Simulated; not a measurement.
# PbSe: levels of theory

The task, for PbSe: compare levels of theory; the runs are relaxing cell and atoms and single point.

Program: an electronic-structure code. Level of theory: DFT r2SCAN, scalar-relativistic, plane waves, PAW, and further levels as typed in the inputs. These are calculated values, not measurements.

**What was measured.**

A printed reference work, monograph reports, for a bulk crystal of PbSe at 4.2 K: band gap 0.15 eV (direct).

A printed reference work, data compilation reports, for a bulk crystal of PbSe at 300 K: lattice constant a 6.1243 Å.

How close the calculation comes is told below.

### Step 1. Starting point

The structure is cubic, space group Fm-3m (No. 225). Conventional cell: a = 6.100 Å, b = 6.100 Å, c = 6.100 Å, α = 90.00°, β = 90.00°, γ = 90.00°. Around Pb (site symmetry m-3m) lie 6 Se at 3.05 Å. Se (site symmetry m-3m) is surrounded by 6 Pb at 3.05 Å.

Structure file:

```
CELL_PARAMETERS angstrom
0.00000 3.05000 3.05000
3.05000 0.00000 3.05000
3.05000 3.05000 0.00000
ATOMIC_POSITIONS crystal
Pb 0.00000 0.00000 0.00000
Se 0.50000 0.50000 0.50000
```

### Step 2. Relaxing cell and atoms: PbSe, no spin

The input, input.yaml:

```yaml
crystal:
  lattice:
    - [0.0, 3.05, 3.05]
    - [3.05, 0.0, 3.05]
    - [3.05, 3.05, 0.0]
  atoms:
    - { symbol: Pb, position: [0.0, 0.0, 0.0] }
    - { symbol: Se, position: [0.5, 0.5, 0.5] }
scf:
  occupations: { method: gaussian, width: 0.01 }
output:
  forces: true
  stress: true
  eigenvalues: true
  write_density: true
  write_potential: true
  elf: true
  volumetric_format: npy
hamiltonian:
  xc: r2scan
relax:
  f_tol: 0.005
  max_steps: 60
  cell: { stress_tol: 0.03 }
kpoints:
  mp_grid: { grid: [10, 10, 10] }
```

Run with:

```bash
$ dft run input.yaml --threads 4 --pin off --max-ram 12288MiB --backend cpu --events-out ev --progress --plain --runs-dir out
```

Log:

```text
Warning: RAYON_NUM_THREADS=4 ignored (pool sized by the plan → 4); use --threads N
Engine: dft, x86_64-unknown-linux-gnu
Pseudopotentials: kind: paw
Pseudopotential: Pb, paw, valence charge 14, recommended cutoff 500 eV (meta_gga), Pb.paw
Pseudopotential: Se, paw, valence charge 16, recommended cutoff 500 eV (meta_gga), Se.paw
Functional definition: r2SCAN
  parameter k0 = 0.174
  parameter k1 = 0.065
  parameter a1 = 4.9479
  exchange = r2scan_x(k0 = k0, k1 = k1, a1 = a1)
  correlation = r2scan_c
Crystal: 2 atoms, lattice volume = 56.745 Å³
Basis set: ecut = 500 eV, 1459 PW (Γ), exchange–correlation on 128×128×128 points (64 copies of the dense FFT grid, shifted against one another)
Bands: 19, of which v1, the nominal top of the filled ones, is band 15 counted from 1 (14 counted from 0)
Symmetry: 48 space group operations
Space group: Fm-3m (ITA 225), of the structure as read, at distance tolerance 3.8e-5 Å
k-points: 47 of 1000
Non-local potential: Pb, projectors of the file, l = 0: 2, l = 1: 2, l = 2: 2, l = 3: 2
Non-local potential: Se, projectors of the file, l = 0: 2, l = 1: 2, l = 2: 3, l = 3: 1
PAW form: soft (Blöchl's): semilocal exchange-correlation on the pseudo side does not see the compensation charge
PAW frozen core: Pb, regenerated for the run's functional (the file was generated under x = pbe(κ = 0.804, μ = 0.2195149727645171), c = pbe(β = 0.06672455060314922))
PAW frozen core: Se, regenerated for the run's functional (the file was generated under x = pbe(κ = 0.804, μ = 0.2195149727645171), c = pbe(β = 0.06672455060314922))
PAW one-centre angular grid: Pb, 590 points (default); XC on 160 Gauss nodes
PAW one-centre angular grid: Se, 590 points (default); XC on 160 Gauss nodes
Initial density: superposition of atomic densities (neutral atoms: chi_scale 0, normalization atom), corrected by the library's trained network
Initial wavefunctions: pseudopotential atomic-orbital guess
Functional: x = r2scan, c = r2scan; τ floored in thin density (d = 2e-4 eV/Å³)
SCF iter   1: F=—  HF=-17400.317879 eV  |F-HF|=—  |Δ(HF+E_count)|=         —  Δρ=6.23e-3  dr2=2.47e-2  dr2_τ=3.69e-3  ethr=1.77e-3  ⟨swp⟩=6.4  Hψ=4425  notcnv=0
preconditioner: auto → none  [insulator: Δε(μ)=0.554 eV  Ē_g=16.172 eV  σ=0.010 eV  W_gap=1.00  n_scr=14 (ndim 8)  ℏωp=22.0 eV  f_vac=0.021  D(μ)=0.00/eV (n_scr^D=0)  ε∞_Penn≈2.9]
SCF iter   2: F=—  HF=-17400.318394 eV  |F-HF|=—  |Δ(HF+E_count)|=   5.15e-4  Δρ=1.71e-3  dr2=1.10e-3  dr2_τ=2.75e-4  ethr=8.24e-5  ⟨swp⟩=2.1  Hψ=1933  notcnv=0
SCF iter   3: F=—  HF=-17400.318563 eV  |F-HF|=—  |Δ(HF+E_count)|=   1.69e-4  Δρ=6.78e-4  dr2=2.77e-4  dr2_τ=9.53e-6  ethr=3.67e-6  ⟨swp⟩=2.0  Hψ=1786  notcnv=0
SCF iter   4: F=—  HF=-17400.318589 eV  |F-HF|=—  |Δ(HF+E_count)|=   2.62e-5  Δρ=2.61e-4  dr2=2.51e-5  dr2_τ=1.83e-6  ethr=9.22e-7  ⟨swp⟩=2.0  Hψ=1299  notcnv=0
SCF iter   5: F=—  HF=-17400.318597 eV  |F-HF|=—  |Δ(HF+E_count)|=   7.58e-6  Δρ=4.81e-5  dr2=6.73e-7  dr2_τ=2.14e-8  ethr=8.37e-8  ⟨swp⟩=2.9  Hψ=1340  notcnv=0
SCF iter   6: F=-17400.318597 eV  HF=-17400.318597 eV  |F-HF|=3.35e-8  |Δ(HF+E_count)|=   2.57e-7  Δρ=1.50e-5  dr2=5.89e-8  dr2_τ=2.28e-9  ethr=3.33e-10  ⟨swp⟩=9.3  Hψ=6418  notcnv=0
SCF 1 converged in 6 iterations: F = -17400.318597 eV  dr2 = 5.89e-8
relax step   1: F+E_penalty+E_count = -17400.31859714 eV  Δ(F+E_penalty+E_count) = +0.000e0 eV  max|allowed force component| = 1.118e-30 eV/Å  Δτ_max = 0.0000 Å  P = +2.132 GPa  Ω = 56.745 Å³  (6 SCF iters, dr2 threshold 1.00e-7 eV, accepted)
Crystal: 2 atoms, lattice volume = 60.228 Å³
Basis set: ecut = 500 eV, 1471 PW (Γ), exchange–correlation on 128×128×128 points (64 copies of the dense FFT grid, shifted against one another)
Initial density: handed on by an earlier stage of this run
Initial wavefunctions: those handed on with the density
iter 1 solved again at ethr=2.18e-5 eV; its pass at ethr=3.10e-3 eV (dr2=6.55e-3 eV) is discarded
SCF iter   1: F=—  HF=-17400.258953 eV  |F-HF|=—  |Δ(HF+E_count)|=         —  Δρ=2.20e-3  dr2=6.23e-3  dr2_τ=2.28e-2  ethr=2.18e-5  ⟨swp⟩=1.9  Hψ=5546  notcnv=0
preconditioner: auto → none  [insulator: Δε(μ)=0.777 eV  Ē_g=15.878 eV  σ=0.010 eV  W_gap=1.00  n_scr=14 (ndim 8)  ℏωp=21.4 eV  f_vac=0.036  D(μ)=0.00/eV (n_scr^D=0)  ε∞_Penn≈2.8]
SCF iter   2: F=—  HF=-17400.329389 eV  |F-HF|=—  |Δ(HF+E_count)|=   7.04e-2  Δρ=1.80e-3  dr2=3.92e-3  dr2_τ=2.01e-4  ethr=2.08e-5  ⟨swp⟩=3.1  Hψ=1748  notcnv=0
SCF iter   3: F=—  HF=-17400.328364 eV  |F-HF|=—  |Δ(HF+E_count)|=   1.02e-3  Δρ=6.85e-4  dr2=4.77e-4  dr2_τ=5.85e-6  ethr=1.31e-5  ⟨swp⟩=2.6  Hψ=1507  notcnv=0
SCF iter   4: F=—  HF=-17400.328336 eV  |F-HF|=—  |Δ(HF+E_count)|=   2.82e-5  Δρ=2.67e-4  dr2=6.00e-5  dr2_τ=1.53e-6  ethr=1.59e-6  ⟨swp⟩=2.0  Hψ=1316  notcnv=0
SCF iter   5: F=—  HF=-17400.328323 eV  |F-HF|=—  |Δ(HF+E_count)|=   1.25e-5  Δρ=1.65e-4  dr2=2.91e-5  dr2_τ=5.19e-7  ethr=2.00e-7  ⟨swp⟩=2.0  Hψ=1128  notcnv=0
SCF iter   6: F=—  HF=-17400.328317 eV  |F-HF|=—  |Δ(HF+E_count)|=   6.30e-6  Δρ=3.67e-5  dr2=1.55e-6  dr2_τ=2.55e-8  ethr=9.71e-8  ⟨swp⟩=2.0  Hψ=1014  notcnv=0
SCF iter   7: F=—  HF=-17400.328317 eV  |F-HF|=—  |Δ(HF+E_count)|=   1.54e-7  Δρ=2.05e-5  dr2=4.54e-7  dr2_τ=8.98e-9  ethr=5.17e-9  ⟨swp⟩=1.8  Hψ=956  notcnv=0
SCF iter   8: F=-17400.328317 eV  HF=-17400.328317 eV  |F-HF|=8.11e-10  |Δ(HF+E_count)|=   5.04e-8  Δρ=1.48e-6  dr2=2.19e-9  dr2_τ=4.29e-11  ethr=6.67e-10  ⟨swp⟩=9.6  Hψ=6125  notcnv=0
SCF 2 converged in 8 iterations: F = -17400.328317 eV  dr2 = 2.19e-9
  Residual-converged pass: ⟨swp⟩=1.0  Hψ=1082  notcnv=0  max |occ|·‖R‖ = 6.7e-9 eV (tolerance 1.0e-8 eV)  dr2=2.19e-9  dr2_τ=4.29e-11  dr2_onsite=1.57e-10  max |Δocc| = 0.0e0
relax step   2: F+E_penalty+E_count = -17400.32831689 eV  Δ(F+E_penalty+E_count) = -9.720e-3 eV  max|allowed force component| = 2.169e-30 eV/Å  Δτ_max = 0.0000 Å  P = -1.057 GPa  Ω = 60.228 Å³  energy of the carried Pulay correction = -1.273e-4 eV  (8 SCF iters, dr2 threshold 2.00e-7 eV, accepted)
Crystal: 2 atoms, lattice volume = 59.027 Å³
iter 1 solved again at ethr=2.45e-6 eV; its pass at ethr=3.10e-3 eV (dr2=7.35e-4 eV) is discarded
SCF iter   1: F=—  HF=-17400.324471 eV  |F-HF|=—  |Δ(HF+E_count)|=         —  Δρ=6.92e-4  dr2=6.30e-4  dr2_τ=2.49e-3  ethr=2.45e-6  ⟨swp⟩=2.2  Hψ=5682  notcnv=0
preconditioner: auto → none  [insulator: Δε(μ)=0.648 eV  Ē_g=15.995 eV  σ=0.010 eV  W_gap=1.00  n_scr=14 (ndim 8)  ℏωp=21.6 eV  f_vac=0.027  D(μ)=0.00/eV (n_scr^D=0)  ε∞_Penn≈2.8]
SCF iter   2: F=—  HF=-17400.332746 eV  |F-HF|=—  |Δ(HF+E_count)|=   8.28e-3  Δρ=5.69e-4  dr2=3.80e-4  dr2_τ=2.02e-5  ethr=2.10e-6  ⟨swp⟩=3.0  Hψ=1726  notcnv=0
SCF iter   3: F=—  HF=-17400.332653 eV  |F-HF|=—  |Δ(HF+E_count)|=   9.37e-5  Δρ=2.26e-4  dr2=4.84e-5  dr2_τ=6.96e-7  ethr=1.27e-6  ⟨swp⟩=2.0  Hψ=1185  notcnv=0
SCF iter   4: F=—  HF=-17400.332654 eV  |F-HF|=—  |Δ(HF+E_count)|=   1.67e-6  Δρ=7.54e-5  dr2=5.30e-6  dr2_τ=1.48e-7  ethr=1.61e-7  ⟨swp⟩=2.0  Hψ=1128  notcnv=0
SCF iter   5: F=—  HF=-17400.332653 eV  |F-HF|=—  |Δ(HF+E_count)|=   1.09e-6  Δρ=4.65e-5  dr2=2.46e-6  dr2_τ=4.67e-8  ethr=1.77e-8  ⟨swp⟩=2.0  Hψ=1128  notcnv=0
SCF iter   6: F=-17400.332653 eV  HF=-17400.332653 eV  |F-HF|=7.28e-8  |Δ(HF+E_count)|=   4.99e-7  Δρ=1.15e-5  dr2=1.45e-7  dr2_τ=2.38e-9  ethr=6.67e-10  ⟨swp⟩=6.8  Hψ=5529  notcnv=0
SCF 3 converged in 6 iterations: F = -17400.332653 eV  dr2 = 1.45e-7
relax step   3: F+E_penalty+E_count = -17400.33265264 eV  Δ(F+E_penalty+E_count) = -4.336e-3 eV  max|allowed force component| = 1.249e-30 eV/Å  Δτ_max = 0.0000 Å  P = -0.071 GPa  Ω = 59.027 Å³  energy of the carried Pulay correction = -8.426e-5 eV  (6 SCF iters, dr2 threshold 2.00e-7 eV, accepted)
Crystal: 2 atoms, lattice volume = 58.943 Å³
iter 1 solved again at ethr=2.25e-8 eV; its pass at ethr=3.10e-3 eV (dr2=6.75e-6 eV) is discarded
SCF iter   1: F=—  HF=-17400.332633 eV  |F-HF|=—  |Δ(HF+E_count)|=         —  Δρ=6.04e-5  dr2=4.69e-6  dr2_τ=1.28e-5  ethr=2.25e-8  ⟨swp⟩=2.3  Hψ=5128  notcnv=0
preconditioner: auto → none  [insulator: Δε(μ)=0.663 eV  Ē_g=15.988 eV  σ=0.010 eV  W_gap=1.00  n_scr=14 (ndim 8)  ℏωp=21.6 eV  f_vac=0.029  D(μ)=0.00/eV (n_scr^D=0)  ε∞_Penn≈2.8]
SCF iter   2: F=—  HF=-17400.332674 eV  |F-HF|=—  |Δ(HF+E_count)|=   4.05e-5  Δρ=4.31e-5  dr2=2.18e-6  dr2_τ=1.35e-7  ethr=1.56e-8  ⟨swp⟩=2.0  Hψ=1363  notcnv=0
SCF iter   3: F=—  HF=-17400.332673 eV  |F-HF|=—  |Δ(HF+E_count)|=   5.88e-7  Δρ=1.52e-5  dr2=2.22e-7  dr2_τ=3.48e-9  ethr=7.28e-9  ⟨swp⟩=2.0  Hψ=1041  notcnv=0
SCF iter   4: F=—  HF=-17400.332673 eV  |F-HF|=—  |Δ(HF+E_count)|=   2.18e-9  Δρ=5.19e-6  dr2=2.44e-8  dr2_τ=6.51e-10  ethr=7.41e-10  ⟨swp⟩=2.0  Hψ=1128  notcnv=0
SCF iter   5: F=-17400.332673 eV  HF=-17400.332673 eV  |F-HF|=6.43e-9  |Δ(HF+E_count)|=   3.73e-9  Δρ=3.17e-6  dr2=1.08e-8  dr2_τ=2.09e-10  ethr=4.20e-11  ⟨swp⟩=6.5  Hψ=4605  notcnv=0
SCF 4 converged in 5 iterations: F = -17400.332673 eV  dr2 = 1.08e-8
relax step   4: F+E_penalty+E_count = -17400.33267337 eV  Δ(F+E_penalty+E_count) = -2.073e-5 eV  max|allowed force component| = 1.348e-30 eV/Å  Δτ_max = 0.0000 Å  P = +0.003 GPa  Ω = 58.943 Å³  energy of the carried Pulay correction = -8.119e-5 eV  (5 SCF iters, dr2 threshold 1.26e-8 eV, accepted)
Initial wavefunctions: pseudopotential atomic-orbital guess (no wavefunctions were taken with the density)
iter 1 solved again at ethr=4.04e-8 eV; its pass at ethr=3.10e-3 eV (dr2=1.21e-5 eV) is discarded
SCF iter   1: F=—  HF=-17400.332719 eV  |F-HF|=—  |Δ(HF+E_count)|=         —  Δρ=9.82e-5  dr2=1.39e-7  dr2_τ=1.69e-7  ethr=4.04e-8  ⟨swp⟩=3.0  Hψ=7112  notcnv=0
preconditioner: auto → none  [insulator: Δε(μ)=0.664 eV  Ē_g=15.987 eV  σ=0.010 eV  W_gap=1.00  n_scr=14 (ndim 8)  ℏωp=21.6 eV  f_vac=0.029  D(μ)=0.00/eV (n_scr^D=0)  ε∞_Penn≈2.8]
SCF iter   2: F=—  HF=-17400.332758 eV  |F-HF|=—  |Δ(HF+E_count)|=   3.86e-5  Δρ=4.91e-5  dr2=3.35e-8  dr2_τ=4.17e-7  ethr=4.65e-10  ⟨swp⟩=2.0  Hψ=1359  notcnv=0
SCF iter   3: F=—  HF=-17400.332768 eV  |F-HF|=—  |Δ(HF+E_count)|=   9.62e-6  Δρ=1.05e-5  dr2=1.13e-8  dr2_τ=1.83e-8  ethr=1.12e-10  ⟨swp⟩=2.0  Hψ=1363  notcnv=0
SCF iter   4: F=—  HF=-17400.332768 eV  |F-HF|=—  |Δ(HF+E_count)|=   4.52e-7  Δρ=1.27e-6  dr2=1.24e-10  dr2_τ=2.16e-10  ethr=3.76e-11  ⟨swp⟩=3.0  Hψ=1581  notcnv=0
SCF iter   5: F=-17400.332768 eV  HF=-17400.332768 eV  |F-HF|=4.37e-11  |Δ(HF+E_count)|=   6.26e-9  Δρ=1.97e-7  dr2=6.90e-12  dr2_τ=2.14e-12  ethr=1.00e-12  ⟨swp⟩=4.2  Hψ=4303  notcnv=0
SCF 5 converged in 5 iterations: F = -17400.332768 eV  dr2 = 6.90e-12
relax step   5: F+E_penalty+E_count = -17400.33276801 eV  Δ(F+E_penalty+E_count) = -9.463e-5 eV  max|allowed force component| = 1.085e-30 eV/Å  Δτ_max = 0.0000 Å  P = +0.006 GPa  Ω = 58.943 Å³  stress off target by 5.53e-3 GPa  SCF on the basis re-selected at this cell (its energy is not comparable with the rows above)  (5 SCF iters)
basis re-selected at this cell: Δ(F+E_penalty+E_count) = -9.463e-5 eV, ΔP = +0.002 GPa vs the last step (what re-selecting the basis moved, of the pressure what is left beyond the Pulay correction that the steps carried, after the strain that the cell walked since its last selection, with what the two solves' SCF thresholds leave and, on support functions, any second-order correction that the steps lacked; it is no measure of the basis error at this ecutwfc). This SCF's stress stands 5.53e-3 GPa from its target on what of the cell is left free (relax.cell.stress_tol is 3.00e-2 GPa) and its largest allowed force component is 1.08e-30 eV/Å (relax.f_tol is 5.00e-3 eV/Å): within both
SCF converged after 5 iterations
Free energy (F): -17400.332768 eV
Harris-Foulkes:  -17400.332768 eV  (|F-HF|=4.37e-11)
Internal energy: -17400.332768 eV  (E = F + TS)
E sigma→0 (E₀):  -17400.332768 eV
Fermi energy:    8.749283 eV
--- Per-component energies (eV) ---
  E_band       = -456.946003
  E_kinetic    = 405.160578
  E_local      = -3575.164231  (includes V_loc(G=0)·N_el)
  E_nonlocal   = -244.734254
  E_hartree    = 1662.761167
  E_xc         = -307.253706
  E_vxc        = -251.384592  (∫ρ·V_xc dr)
  E_paw        = -12356.114885  (= ΣΔE_a)
  E_vpaw       = -132.012209  (= ΣTr[D̂ρ^β])
  E_aug_tail   = -0.000181  (compensation charges beyond the density's cutoff)
  E_vtau       = 15.666533  (kinetic-family band-sum trace: ∫τ·v_τ [+ j·A + Jᵃ·Aᵃ] dr)
  E_ewald      = -2984.187988
  E_core_change = -0.799268  (= ΣΔE_core)
  E_smearing   = -0.000000  (= −TS)
  E_closure    = 0.000000  (closes the sum)
  Σ components = -17400.332768   (vs F -17400.332768, Δ=0.00e0)
--- Forces (eV/Å), atoms counted from 1 ---
  atom   1  Pb    -0.00000000     0.00000000    -0.00000000
  atom   2  Se     0.00000000    -0.00000000     0.00000000
  max |Σ_I F_I| component: 1.25e-30 eV/Å
--- Stress (GPa, compression-positive) ---
        0.005528      -0.000000      -0.000000
       -0.000000       0.005528       0.000000
       -0.000000      -0.000000       0.005528
  P = ⅓ Tr σ = 0.0055 GPa (0.055 kbar)
--- Band table (eV; the first three rows and the last of 47) ---
  k-point 0: bands = ["-39.4806", "-39.4806", "-39.4773", "-39.4773", "-39.4773", "-9.0400", "-9.0400", "-9.0400", "-9.0308", "-9.0308", "-5.4745", "2.0501", "6.5307", "6.5307", "6.5307", "13.4083", "13.4083", "13.4083", "15.4498"]
  k-point 1: bands = ["-39.4806", "-39.4806", "-39.4773", "-39.4773", "-39.4773", "-9.0397", "-9.0387", "-9.0387", "-9.0316", "-9.0316", "-5.3992", "1.7835", "6.5574", "6.5574", "6.7259", "12.6730", "12.9502", "12.9502", "15.2828"]
  k-point 2: bands = ["-39.4806", "-39.4806", "-39.4773", "-39.4773", "-39.4773", "-9.0413", "-9.0413", "-9.0388", "-9.0275", "-9.0275", "-5.1856", "1.1408", "6.6360", "6.6360", "7.1681", "11.4516", "12.0625", "12.0625", "15.2588"]
  k-point 46: bands = ["-39.4806", "-39.4806", "-39.4773", "-39.4772", "-39.4772", "-9.1209", "-9.0373", "-9.0299", "-9.0202", "-9.0004", "-4.0576", "0.3664", "4.0060", "4.5177", "7.2575", "11.0537", "13.3901", "14.0356", "15.7772"]
--- Relaxed structure (4 steps of the walk, 4 accepted, 1 SCFs on fresh bases) ---
  F+E_penalty+E_count = -17400.33276801 eV   max|allowed force component| = 1.085e-30 eV/Å   (the final SCF, on the basis selected at the relaxed cell)
  cell:  # Å, volume = 58.9428 Å³
    - [-5.095372032895589e-34, 3.0888743792509983, 3.0888743792509983]
    - [3.0888743792509983, -1.0509204817847155e-33, 3.0888743792509983]
    - [3.0888743792509983, 3.0888743792509983, -2.993531069326159e-34]
  atoms:
    - { symbol: Pb, position: [-6.577629591430274e-37, 6.577629591479371e-36, 1.7101836937857837e-35] }
    - { symbol: Se, position: [0.5, 0.5, 0.5] }
```

Run time: 7.1 s. Hardware: 4 threads of Intel Xeon 6975P-C (Granite Rapids), shared host; peak memory 0.62 GiB.

The steps of the relaxation:

```csv
step,E - E(step 1) (eV/cell),largest force component (eV/Å),pressure (GPa),volume (Å³)
1,0.0000,0.0000,2.13,56.75
2,-0.0097,0.0000,-1.06,60.23
3,-0.0141,0.0000,-0.07,59.03
4,-0.0141,0.0000,0.00,58.94
5,-0.0142,0.0000,0.01,58.94
```

Step 1 is the start. Step 5 repeats the geometry before it on a plane-wave basis chosen anew for that cell, so its energy need not be comparable with the rows above.

Lengths and angles in the start's conventional setting:

|  | before | after | change |
| --- | --- | --- | --- |
| a (Å) | 6.100 | 6.178 | +1.3 % |
| b (Å) | 6.100 | 6.178 | +1.3 % |
| c (Å) | 6.100 | 6.178 | +1.3 % |
| volume (Å³/atom) | 28.37 | 29.47 | +3.9 % |
| shortest distance (Å) | 3.050 | 3.089 | +1.3 % |
| space group (0.01 Å) | Fm-3m | Fm-3m | same |

The run keeps the 48 symmetry operations of the start, so it could not have lowered the symmetry.

[end of part 1 of 2]
